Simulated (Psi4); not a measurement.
**SiH (SMILES [SiH]): U-wB97X/def2-TZVPPD**

Aim: the vertical doublet–quartet gap of SiH at U-wB97X/def2-TZVPPD, from 2 runs. 

The calculation is run with Psi4 1.11.

7 further runs of the same task are left out: 7 that didn't finish.

**Experimental background.**

Silylidyne, SiH: measured properties of the free radical

All values refer to the gas-phase diatomic molecule and, apart from the plasma measurement, describe its ground state. All are taken from reference works.

Electronic spectroscopy gives the rotational constant of the X ²Π state, B_e = 7.500 cm⁻¹ [5]. For ²⁸SiH this constant corresponds to the compiled bond lengths, which are 1.520 Å [2] and 1.521 Å [3].

For the vibration, molecular spectroscopy gives a harmonic wavenumber ω_e of 2045 cm⁻¹ for ²⁸SiH [4], while another compilation has 2041.8 cm⁻¹ [2]. Both are harmonic constants, so they compare directly with a calculated harmonic frequency and not with an anharmonic fundamental.

Laser-induced fluorescence detects the radical in silane or disilane plasmas, where it is excited from X ²Π to A ²Δ at 413 nm [6]. This corresponds to a photon energy of about 3.0 eV.

The compiled dissociation energy D₀ is 3.06 eV [4]. It is counted from the lowest vibrational level, so a well depth calculated without zero-point energy should be larger by roughly 0.13 eV, which far exceeds the last digit quoted.

Compiled thermochemical data give an enthalpy of formation from the elements of 376.6 ± 8.4 kJ/mol at 298 K [1]. That uncertainty, nearly 0.1 eV, limits how closely the value can test a calculated energy.

Sources

[1] a printed reference work, on enthalpies of formation of free radicals
[2] a printed reference work, on ab initio calculations of small molecule properties
[3] a printed reference work, on bond force constants and lengths of diatomic molecules
[4] a printed reference work, on spectroscopic constants of diatomic molecules
[5] a printed reference work, on spectroscopic constants of diatomic molecules
[6] a printed reference work, on laser-induced fluorescence detection of plasma species

This is context; the session makes no direct comparison.

### Step 1. The system as given

The species is SiH (2 atoms), meant as a doublet with charge 0. SMILES: `[SiH]`. Geometry: relaxed at PBE0-D4/def2-TZVP.

Bond lengths: Si1–H2 1.532 Å.

### Step 2. Energy and gradient at U-wB97X/def2-TZVPPD

calc.py reads:

```python
import psi4

psi4.set_memory('1600 MB')
psi4.set_num_threads(1)
psi4.core.set_output_file('run.log', False)

m = psi4.geometry("""
0 2
Si     0.000000     0.000000    -0.007580
H      0.000000     0.000000     1.524140
symmetry c1
no_reorient
no_com
""")

psi4.set_options({
    'basis': 'def2-TZVPPD',
    'reference': 'uks',
    'puream': True,
    'e_convergence': 1e-09,
    'd_convergence': 1e-08,
    'scf_type': 'pk',
    'dft_radial_points': 99,
    'dft_spherical_points': 590,
    'maxiter': 100,
})

E, wfn = psi4.gradient('wb97x', return_wfn=True)
psi4.oeprop(wfn, 'QUADRUPOLE', 'MULLIKEN_CHARGES', 'WIBERG_LOWDIN_INDICES')
print('gradient / Eh bohr^-1')
print(E.np.round(6))
print(f'energy = {wfn.energy():.10f} Eh')
```

Started as:

```
$ python calc.py
```

run.log:

```text
[...]
  Running in c1 symmetry.
[...]
  Nuclear repulsion =    4.836707067466639
[...]
  Multiplicity = 2
[...]
  Nalpha       = 8
  Nbeta        = 7
[...]
    Number of basis functions: 65
[...]
   @UKS iter   1:  -289.96859125676474   -5.42727e-01   3.48192e-03 DIIS/ADIIS
[...]
   @UKS iter  11:  -289.97899866995158   -6.36646e-12   4.22315e-09 DIIS
[...]
   @S^2 Observed:                7.556811668E-01
[...]
    Orbital Energies [Eh]
    ---------------------
    Alpha Occupied:
       1A    -66.149191     2A     -5.404091     3A     -3.765424
       4A     -3.759524     5A     -3.754272     6A     -0.606124
       7A     -0.376073     8A     -0.280899
    Alpha Virtual:
       9A     -0.036696    10A      0.077301    11A      0.112519
      12A      0.148128    13A      0.149168    14A      0.150663
      15A      0.151415    16A      0.171140    17A      0.241553
      18A      0.269454    19A      0.276584    20A      0.312651
      21A      0.313752    22A      0.391635    23A      0.392338
      24A      0.396433    25A      0.424627    26A      0.426629
[...]
  @UKS Final Energy:  -289.97899866995158
   => Energetics <=
    Nuclear Repulsion Energy =              4.8367070674666390
    One-Electron Energy =                -410.9620401853052840
    Two-Electron Energy =                 132.0772060969934785
    DFT Exchange-Correlation Energy =     -15.9308716491063915
    Empirical Dispersion Energy =           0.0000000000000000
    VV10 Nonlocal Energy =                  0.0000000000000000
    Total Energy =                       -289.9789986699515794
[...]
  -Total Gradient:
     Atom            X                  Y                   Z
    ------   -----------------  -----------------  -----------------
       1       -0.000000000001     0.000000000000    -0.002662742714
       2        0.000000000000    -0.000000000000     0.002738157279
[...]
 Multipole Moments:
 ------------------------------------------------------------------------------------
     Multipole            Electronic (a.u.)      Nuclear  (a.u.)        Total (a.u.)
 ------------------------------------------------------------------------------------
 L = 1.  Multiply by 2.5417464519 to convert [e a0] to [Debye]
 Dipole X            :         -0.0000000            0.0000000           -0.0000000
 Dipole Y            :         -0.0000000            0.0000000           -0.0000000
 Dipole Z            :         -2.6101955            2.6796694            0.0694739
 Magnitude           :                                                    0.0694739
 L = 2.  Multiply by 1.3450342976 to convert [e a0^2] to [Debye ang]
 Quadrupole XX       :         -8.9533389            0.0000000           -8.9533389
 Quadrupole XY       :          0.8900240            0.0000000            0.8900240
[...]
  Mulliken Charges: (a.u.)
   Center  Symbol    Alpha    Beta     Spin     Total
       1    SI     7.45776  6.45790  0.99986  0.08434
       2     H     0.54224  0.54210  0.00014 -0.08434
   Total alpha =  8.00000, Total beta =  7.00000, Total charge =  0.00000
  Wiberg Bond Indices using Orthogonal Lowdin Orbitals:
  Total Bond Index:
  Irrep: 1 Size: 2 x 2
                 1                   2
[...]
```

The script printed:

```text
gradient / Eh bohr^-1
[[-0.        0.       -0.002663]
 [ 0.       -0.        0.002738]]
energy = -289.9789986700 Eh
```

Run time: 11 s. Hardware: 1 thread of Intel Xeon Platinum 8488C (Sapphire Rapids), shared host; peak memory 0.46 GiB.

### Step 3. The quartet: a single-point energy at U-wB97X/def2-TZVPPD

hsi.xyz reads:

```xyz
2
HSi
Si     0.000000     0.000000    -0.007580
H      0.000000     0.000000     1.524140
```

run_ase.py reads:

```python
import numpy as np
from ase.calculators.psi4 import Psi4
from ase.io import read

mol = read('hsi.xyz')
calc = Psi4(atoms=mol, method='wb97x', basis='def2-TZVPPD', memory='1600MB', num_threads=1, charge=0, multiplicity=4, label='hsi', reference='uks')
calc.psi4.set_options({'puream': True, 'e_convergence': 1e-09, 'd_convergence': 1e-08, 'scf_type': 'pk', 'dft_radial_points': 99, 'dft_spherical_points': 590, 'maxiter': 100})
mol.calc = calc

print(f'energy: {mol.get_potential_energy():.6f} eV')
```

Started as:

```
$ python run_ase.py
```

hsi.dat:

```text
[...]
  Running in c1 symmetry.
[...]
  Nuclear repulsion =    4.836707067466639
[...]
  Multiplicity = 4
[...]
  Nalpha       = 9
  Nbeta        = 6
[...]
    Number of basis functions: 65
[...]
   @UKS iter   1:  -289.89470864036082   -4.68844e-01   3.61169e-03 ADIIS/DIIS
[...]
   @UKS iter  12:  -289.90937082097366   -1.87583e-12   2.21636e-09 DIIS
[...]
   @S^2 Observed:                3.751710285E+00
[...]
    Orbital Energies [Eh]
    ---------------------
    Alpha Occupied:
       1A    -66.148542     2A     -5.406335     3A     -3.763488
       4A     -3.762939     5A     -3.762939     6A     -0.649984
       7A     -0.435194     8A     -0.294116     9A     -0.294116
    Alpha Virtual:
      10A      0.070456    11A      0.091649    12A      0.139254
      13A      0.139254    14A      0.146431    15A      0.146431
      16A      0.158385    17A      0.221112    18A      0.264601
      19A      0.264601    20A      0.303512    21A      0.303512
      22A      0.371932    23A      0.379140    24A      0.379140
      25A      0.406165    26A      0.406165    27A      0.447355
[...]
  @UKS Final Energy:  -289.90937082097366
   => Energetics <=
    Nuclear Repulsion Energy =              4.8367070674666390
    One-Electron Energy =                -410.8268624468803978
    Two-Electron Energy =                 132.0090482099948019
    DFT Exchange-Correlation Energy =     -15.9282636515546905
    Empirical Dispersion Energy =           0.0000000000000000
    VV10 Nonlocal Energy =                  0.0000000000000000
    Total Energy =                       -289.9093708209736064
[...]
 Multipole Moments:
 ------------------------------------------------------------------------------------
     Multipole            Electronic (a.u.)      Nuclear  (a.u.)        Total (a.u.)
 ------------------------------------------------------------------------------------
 L = 1.  Multiply by 2.5417464519 to convert [e a0] to [Debye]
 Dipole X            :          0.0000000            0.0000000            0.0000000
 Dipole Y            :         -0.0000000            0.0000000           -0.0000000
 Dipole Z            :         -1.3560956            1.3848507            0.0287552
 Magnitude           :                                                    0.0287552
[...]
```

The script printed:

```text
energy: -7888.835801 eV
```

Wall time 9.9 s (1 thread of Intel Xeon Platinum 8488C (Sapphire Rapids), shared host); peak memory 0.48 GiB.

### Step 4. Summary of results

At U-wB97X/def2-TZVPPD:

| quantity | value |
| --- | --- |
| doublet: total energy | -289.97900 Eh |
| doublet: dipole moment | 0.18 D |
| doublet: HOMO energy (highest over α and β) | -7.64 eV |
| doublet: LUMO energy (lowest over α and β) | -1.00 eV |
| doublet: ⟨S²⟩ | 0.756 |
| doublet: largest force on an atom | 0.141 eV/Å |
| quartet: total energy | -289.90937 Eh |
| quartet: dipole moment | 0.07 D |
| quartet: HOMO energy (highest over α and β) | -8.00 eV |
| quartet: LUMO energy (lowest over α and β) | -3.38 eV |
| quartet: ⟨S²⟩ | 3.752 |
| vertical energy of the quartet above the doublet | 1.895 eV |

What this shows: At this shape the quartet lies 1.89 eV (44 kcal/mol) above the doublet.
